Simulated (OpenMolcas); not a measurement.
# S2O (Disulfur monoxide), step by step

We compute a single-point energy (UHF/STO-3G), then the energy (CASSCF(4,4)/STO-3G), then a single-point energy (CASPT2(4,4)/STO-3G), then a single-point energy (SC-NEVPT2(4,4)/STO-3G), then a single-point energy (MRCI(4,4)/STO-3G) of S2O (Disulfur monoxide). 

The results are computed with OpenMolcas 26.06.

4 further runs of the same task are left out: 4 that didn't finish.

**Experimental background.**

The species is the bent gas-phase molecule with the atom order S–S–O; all the values are compiled ones from reference works. Its geometry comes from infrared and microwave spectroscopy and is given under several definitions of structure, which treat zero-point vibration differently and so need not coincide. The S–O distance is 1.45621 ± 0.00013 Å as the equilibrium value r_e, 1.4554 ± 0.0003 Å in the mass-dependent structure r_m^ρ, 1.4586 ± 0.0019 Å in the substitution structure r_s and 1.457 ± 0.015 Å in the effective structure r_0 [4]. These span about 0.003 Å, and the gap of 0.0008 Å between r_e and r_m^ρ exceeds their combined uncertainties. For comparison with a computed energy minimum, r_e is the appropriate S–O distance, since the other three are not defined at the minimum. The S–S distance is 1.8840 ± 0.0002 Å (r_m^ρ), 1.8852 ± 0.0022 Å (r_s) and 1.887 ± 0.012 Å (r_0) [4], three values that agree within their uncertainties. Of these, r_m^ρ is designed to approximate the equilibrium distance most closely, but the S–O results show that it can depart from r_e by more than its quoted error. The S–S–O angle depends little on the definition: it is 117.876 ± 0.004° at equilibrium, 117.89 ± 0.01° for r_m^ρ, 117.91 ± 0.17° for r_s and 118.01 ± 0.43° for r_0 [4], while another compilation gives an r_0 angle of 118° [3].

The rotational constants from rotational spectroscopy, in the A-reduction, are A = 41915.44 MHz, B = 5059.1 MHz and C = 4507.16 MHz [6]. A second compilation lists A₀ = 1.398 cm⁻¹, B₀ = 0.169 cm⁻¹ and C₀ = 0.150 cm⁻¹ for the ground vibrational level [3], and the two sets agree after conversion of units, to the digits given. With B and C close together and A much larger, the molecule is a near-prolate asymmetric top. The total electric dipole moment is 1.47 D [5]. The first ionisation energy of the SSO isomer is 10.584 ± 0.005 eV [2]. The enthalpy of formation of the ideal gas from the elements at 0 K is −12.75 ± 0.25 kcal/mol [1]. This enthalpy includes the molecule's zero-point energy, roughly 3 kcal/mol, which has to be added to a static electronic energy, with the corresponding terms for the elements, before the two are compared.

Sources

[1] a printed reference work, on enthalpies of formation of small gas molecules
[2] a printed reference work, on ionisation energies of gas-phase atoms and small molecules
[3] a printed reference work, on rotational constants and geometry of small molecules
[4] a printed reference work, on Structures of small inorganic molecules from spectroscopy
[5] a printed reference work, on electric dipole moments of small molecules
[6] a printed reference work, on rotational and centrifugal distortion constants of asymmetric rotors

The runs below aren't set against these values.

### 1 Starting point

S2O has 3 atoms, charge 0, and is taken as a singlet. As SMILES, `O=S=S`. The S2–S3 distance was set to 4.700 Å, away from the relaxed value. At this shape a bond of the SMILES string is far longer than usual.

Bond lengths: O1–S2 1.453 Å.

### 2 The energy at UHF/STO-3G (run 1)

Contents of step1.inp:

```
&GATEWAY
  BasLib=$CurrDir
  Coord
  3
  angstrom
  O        2.716400       2.393510       1.679735
  S        2.793890       0.983980       1.335505
  S       -0.980740      -0.998510      -0.642110
  Basis=STO-3G
  Group=NoSym

&SEWARD

&SCF
  UHF
  Scramble=0.25
  PrOrbitals=1 1
```

The basis set STO-3G is read from a file made from the Basis Set Exchange's data (not shown).

Started as:

```console
$ export MOLCAS_MEM=1860
$ pymolcas step1.inp > step1.log
```

The log of the run:

```text
--- Start Module: gateway ---
[...]
--- Stop Module: gateway /rc=_RC_ALL_IS_WELL_ ---
--- Start Module: seward ---
[...]
      Basis functions           23
--- Stop Module: seward /rc=_RC_ALL_IS_WELL_ ---
--- Start Module: scf ---
[...]
       Convergence after 165 Iterations
[...]
::    Total SCF energy                               -860.0805225590
[...]
      Total spin, S                                     1.0013883218
[...]
      Total electronic charge=   40.000000
      Total            charge=   -0.000000
[...]
      Dipole Moment (debye):
      Origin of the operator (angstrom)=    1.2687    0.4731    0.6134
                   X=  3.6655E-02               Y= -6.7227E-01               Z= -1.6388E-01           Total=  6.9293E-01
      Quadrupole Moment (debye*angstrom):
[...]
--- Stop Module: scf /rc=_RC_ALL_IS_WELL_ ---
[...]
```

It took 3.6 s on 1 thread of Intel Xeon 6975P-C (Granite Rapids), shared host; peak memory 0.37 GiB.

### 3 A single-point energy at CASSCF(4,4)/STO-3G (run 2)

Contents of step2.inp:

```
* OS2 CASSCF

&GATEWAY
  BasLib=$CurrDir
  Coord
  3
  angstrom
  O        2.716400       2.393510       1.679735
  S        2.793890       0.983980       1.335505
  S       -0.980740      -0.998510      -0.642110
  Basis=STO-3G
  Group=NoSym

&SEWARD

&RASSCF
  FileOrb=$CurrDir/step1.UnaOrb
  Spin=1
  Nactel=4 0 0
  Inactive=18
  Ras2=4
  OrbListing=Nothing
```

The basis set STO-3G is read from a file made from the Basis Set Exchange's data (not shown).

Started as:

```console
$ export MOLCAS_MEM=1860
$ pymolcas step2.inp > step2.log
```

The log of the run:

```text
--- Start Module: gateway ---
[...]
--- Stop Module: gateway /rc=_RC_ALL_IS_WELL_ ---
--- Start Module: seward ---
[...]
      Basis functions           23
--- Stop Module: seward /rc=_RC_ALL_IS_WELL_ ---
--- Start Module: rasscf ---
[...]
      Number of active orbitals                  4
[...]
      Spin quantum number                      0.0
[...]
      Active orbitals                            4
[...]
      Number of CSFs                            20
[...]
      Number of root(s) required                 1
[...]
      Convergence after 14 iterations
[...]
      printout of CI-coefficients larger than  0.05 for root  1
      energy=    -860.078865
      conf/sym  1111     Coeff  Weight
             1  2200  -0.43399 0.18835
             6  2020   0.43381 0.18819
            10  udud   0.43301 0.18750
            14  0202   0.43221 0.18681
            15  uudd  -0.25000 0.06250
            20  0022  -0.43203 0.18665
      Natural orbitals and occupation numbers for root  1
      sym 1:   1.003082   1.000311   0.999689   0.996918
      ************************************************************************************************************************
      *                                                    Final results                                                     *
[...]
::    RASSCF root number  1 Total energy:   -860.07886543
[...]
      Total electronic charge=   40.000000
      Total            charge=   -0.000000
[...]
      Dipole Moment (debye):
      Origin of the operator (angstrom)=    1.2687    0.4731    0.6134
                   X=  3.7638E-02               Y= -6.9100E-01               Z= -1.6812E-01           Total=  7.1215E-01
      Quadrupole Moment (debye*angstrom):
[...]
--- Stop Module: rasscf /rc=_RC_ALL_IS_WELL_ ---
[...]
```

It took 1.5 s on 1 thread of Intel Xeon 6975P-C (Granite Rapids), shared host; peak memory 0.37 GiB.

### 4 The energy at CASPT2(4,4)/STO-3G (run 3)

Contents of step3.inp:

```
&GATEWAY
 BASLIB=$CurrDir
 COORD
 3
 angstrom
 O        2.716400       2.393510       1.679735
 S        2.793890       0.983980       1.335505
 S       -0.980740      -0.998510      -0.642110
 BASIS=STO-3G
 GROUP=NoSym

&SEWARD

&RASSCF
 FILEORB=$CurrDir/step2.RasOrb
 SPIN=1
 NACTEL=4 0 0
 INACTIVE=18
 RAS2=4
 ORBLISTING=Nothing

&CASPT2
 IMAGINARY=0.1
 FROZEN=11
```

The basis set STO-3G is read from a file made from the Basis Set Exchange's data (not shown).

Started as:

```console
$ export MOLCAS_MEM=1860
$ pymolcas step3.inp > step3.log
```

The log of the run:

```text
--- Start Module: gateway ---

                                              &GATEWAY

                       available to each process: 1.9 GB of memory, 1 thread

 Basis Set     1 Label: O.STO-3G
 Basis set is read from library:.
 basistype.tbl is not found

 Basis Set     2 Label: S.STO-3G
 Basis set is read from library:.
 basistype.tbl is not found

++    Symmetry information:
      ---------------------

                    Character Table for C1

                             E
                    a        1  x, y, xy, Rz, z, xz, Ry, yz, Rx, I
--

++    Basis set information:
      ----------------------

      Basis set label: O.STO-3G.........

      Electronic valence basis set:
      ------------------
      Associated Effective Charge   8.000000 au
      Associated Actual Charge      8.000000 au
      Nuclear Model: Point charge

      Shell  nPrim  nBasis  Cartesian Spherical Contaminant
         s       6       2        X
         p       3       1        X

      Basis set label: S.STO-3G.........

[... 92 lines left out ...]
      Nuclear repulsion energy =   87.69194275
[... 78 lines left out ...]
      Convergence after 70 iterations
[... 10 lines left out ...]
      printout of CI-coefficients larger than  0.05 for root  1
[... 1 line left out ...]
      conf/sym  1111     Coeff  Weight
[... 11 lines left out ...]
      *                                                    Final results                                                     *
[... 6 lines left out ...]
      RASSCF energy for state  1                   -860.07894828
[... 12 lines left out ...]
::    RASSCF root number  1 Total energy:   -860.07894828
[... 29 lines left out ...]
      Dipole Moment (debye):
[... 13 lines left out ...]
      Spin density orbitals for root   1 are written to the SPDORB.1 file
[... 53 lines left out ...]
      Imaginary shift                            0.10
[... 3 lines left out ...]
--------------------------------------------------------------------------------
 Estimated memory requirements:
  POLY3 :                   250840
  RHS:                      253264
  SIGMA :                   251792
  PRPCTL:                        0
 Available workspace:    232490254

++ CASPT2 computation for group   1

********************************************************************************
 Multi-State initialization phase begins for group   1
--------------------------------------------------------------------------------
********************************************************************************
 Compute H0 matrices for state    1
--------------------------------------------------------------------------------
--------------------------------------------------------------------------------
 H0 matrices have been computed.

********************************************************************************
  CASPT2 EQUATION SOLUTION
--------------------------------------------------------------------------------
 Invalid disk address                    -8
 I/O error in DaFile_checkarg
 Unit =                    45

--- Stop Module: caspt2 /rc=-6 ---

.########################.
.# Non-zero return code #.
.########################.

    Timing: Wall=2.14 User=1.36 System=0.49
```

It took 2.3 s on 1 thread of Intel Xeon 6975P-C (Granite Rapids), shared host; peak memory 0.37 GiB.

The program stopped with an error.

### 5 A single-point energy at SC-NEVPT2(4,4)/STO-3G (run 4)

Contents of step4.inp:

```
* OS2 NEVPT2
&GATEWAY
BasLib=$CurrDir
Coord
3
angstrom
O        2.716400       2.393510       1.679735
S        2.793890       0.983980       1.335505
S       -0.980740      -0.998510      -0.642110
Basis=STO-3G
Group=NoSym
&SEWARD
&RASSCF
FileOrb=$CurrDir/step2.RasOrb
Spin=1
Nactel=4 0 0
Inactive=18
Ras2=4
OrbListing=Nothing
&CASPT2
SC-NEVPT2
Frozen=11
```

The basis set STO-3G is read from a file made from the Basis Set Exchange's data (not shown).

Started as:

```console
$ export MOLCAS_MEM=1860
$ pymolcas step4.inp > step4.log
```

The log of the run:

```text
--- Start Module: gateway ---
[...]
--- Stop Module: gateway /rc=_RC_ALL_IS_WELL_ ---
[...]
      Basis functions           23
[...]
--- Start Module: rasscf ---
[...]
      Number of active orbitals                  4
[...]
      Spin quantum number                      0.0
[...]
      Active orbitals                            4
[...]
      Number of CSFs                            20
[...]
      Number of root(s) required                 1
[...]
      Convergence after 70 iterations
[...]
      printout of CI-coefficients larger than  0.05 for root  1
      energy=    -860.078948
      conf/sym  1111     Coeff  Weight
             1  2200  -0.43296 0.18746
             6  2020   0.43280 0.18732
            10  udud   0.43301 0.18750
            14  0202   0.43322 0.18768
            15  uudd  -0.25000 0.06250
            20  0022  -0.43306 0.18754
      Natural orbitals and occupation numbers for root  1
      sym 1:   0.999545   1.000277   0.999723   1.000455
      ************************************************************************************************************************
      *                                                    Final results                                                     *
[...]
::    RASSCF root number  1 Total energy:   -860.07894828
[...]
      Total electronic charge=   40.000000
      Total            charge=   -0.000000
[...]
      Dipole Moment (debye):
      Origin of the operator (angstrom)=    1.2687    0.4731    0.6134
                   X=  3.2914E-02               Y= -6.8520E-01               Z= -1.6916E-01           Total=  7.0654E-01
      Quadrupole Moment (debye*angstrom):
[...]
--- Stop Module: rasscf /rc=_RC_ALL_IS_WELL_ ---
[...]
--- Start Module: caspt2 ---
[...]
 ###    WARNING: User changed nr of frozen orbitals.                         ###
 ###############################################################################
[...]
      E2 (Variational):          -0.0586615087
[...]
      E2 (Variational):          -0.0586614311
      Total energy:            -860.1376097078
[...]
      Reference weight:           0.97080
[...]
::    SC-NEVPT2 Root  1     Total energy:   -860.13760971
[...]
--- Stop Module: caspt2 /rc=_RC_ALL_IS_WELL_ ---
[...]
```

Run time: 2.4 s. Hardware: 1 thread of Intel Xeon 6975P-C (Granite Rapids), shared host; peak memory 0.37 GiB.

### 6 A single-point energy at MRCI(4,4)/STO-3G (run 5)

Contents of step5.input:

```
&GATEWAY
BasLib = $CurrDir
Coord
3
angstrom
O        2.716400       2.393510       1.679735
S        2.793890       0.983980       1.335505
S       -0.980740      -0.998510      -0.642110
Basis = STO-3G
Group = NoSym
&SEWARD
&RASSCF
FileOrb = $CurrDir/step2.RasOrb
Spin = 1
Nactel = 4 0 0
Inactive = 18
Ras2 = 4
OrbListing = Nothing
&MOTRA
LumOrb
Frozen = 11
&GUGA
Electrons = 18
Spin = 1
Inactive = 7
Active = 4
CIAll = 1
&MRCI
SDCI
```

The basis set STO-3G is read from a file made from the Basis Set Exchange's data (not shown).

Started as:

```console
$ export MOLCAS_MEM=1860
$ pymolcas step5.input > step5.log
```

The log of the run:

```text
--- Start Module: gateway ---
[...]
--- Stop Module: gateway /rc=_RC_ALL_IS_WELL_ ---
[...]
      Basis functions           23
[...]
      Number of active orbitals                  4
[...]
      Spin quantum number                      0.0
[...]
      Active orbitals                            4
[...]
      Number of CSFs                            20
[...]
      Number of root(s) required                 1
[...]
      Convergence after 70 iterations
[...]
      printout of CI-coefficients larger than  0.05 for root  1
      energy=    -860.078948
      conf/sym  1111     Coeff  Weight
             1  2200  -0.43296 0.18746
             6  2020   0.43280 0.18732
            10  udud   0.43301 0.18750
            14  0202   0.43322 0.18768
            15  uudd  -0.25000 0.06250
            20  0022  -0.43306 0.18754
      Natural orbitals and occupation numbers for root  1
      sym 1:   0.999545   1.000277   0.999723   1.000455
      ************************************************************************************************************************
      *                                                    Final results                                                     *
[...]
::    RASSCF root number  1 Total energy:   -860.07894828
[...]
      Dipole Moment (debye):
      Origin of the operator (angstrom)=    1.2687    0.4731    0.6134
                   X=  3.2914E-02               Y= -6.8520E-01               Z= -1.6916E-01           Total=  7.0654E-01
      Quadrupole Moment (debye*angstrom):
[...]
      *** WARNING: Default frozen orbitals is overwritten by user input.
      *** Default values:  11
[...]
--- Start Module: guga ---
[...]
--- Stop Module: guga /rc=_RC_ALL_IS_WELL_ ---
--- Start Module: mrci ---
[...]
       (But an ACPF correction will be computed)
       USE THE DEFAULT ACPF G-VALUE GFAC=  0.11111111111111110
[...]
                      CI ENERGY:  -860.16155781
[...]
                ACPF CORRECTION:    -0.00802416
[...]
      Total electronic charge=   40.000000
      Total            charge=   -0.000000
[...]
     ACPF CORRECTION:     -0.00802416
[...]
  CI State   1     Total energy:   -860.16155781     QDav:     -0.00913814     QACPF:     -0.00802416
[...]
--- Stop Module: mrci /rc=_RC_ALL_IS_WELL_ ---
[...]
```

Run time: 4.2 s. Hardware: 1 thread of Intel Xeon 6975P-C (Granite Rapids), shared host; peak memory 0.37 GiB.

### 7 Results

| quantity | value |
| --- | --- |
| run 1, UHF/STO-3G: total energy | -860.08052 Eh |
| run 1, UHF/STO-3G: dipole moment | 0.69 D |
| run 1, UHF/STO-3G: HOMO energy | -5.65 eV |
| run 1, UHF/STO-3G: LUMO energy | 6.49 eV |
| run 1, UHF/STO-3G: HOMO–LUMO gap | 12.14 eV |
| run 1, UHF/STO-3G: ⟨S²⟩ | 2.004 |
| run 2, CASSCF(4,4)/STO-3G: total energy | -860.07887 Eh |
| run 2, CASSCF(4,4)/STO-3G: dipole moment (CASSCF density) | 0.71 D |
| run 4, SC-NEVPT2(4,4)/STO-3G: total energy | -860.13761 Eh |
| run 4, SC-NEVPT2(4,4)/STO-3G: dipole moment (CASSCF density) | 0.71 D |
| run 5, MRCI(4,4)/STO-3G: total energy | -860.16156 Eh |
| run 5, MRCI(4,4)/STO-3G: dipole moment (CASSCF density) | 0.71 D |
| run 3, CASPT2(4,4)/STO-3G | no result (crashed) |

**Reading.** ⟨S²⟩ (run 1, UHF/STO-3G) is 2.00 where a pure singlet has 0.00: the reference is spin-contaminated. Mulliken charges (run 2, CASSCF(4,4)/STO-3G) run from -0.26 on O1 to +0.26 on S2; they depend strongly on the basis. Mulliken charges (run 5, MRCI(4,4)/STO-3G) of the CASSCF density run from -0.26 on O1 to +0.26 on S2; they depend strongly on the basis. 1 of the 5 runs did not end normally.
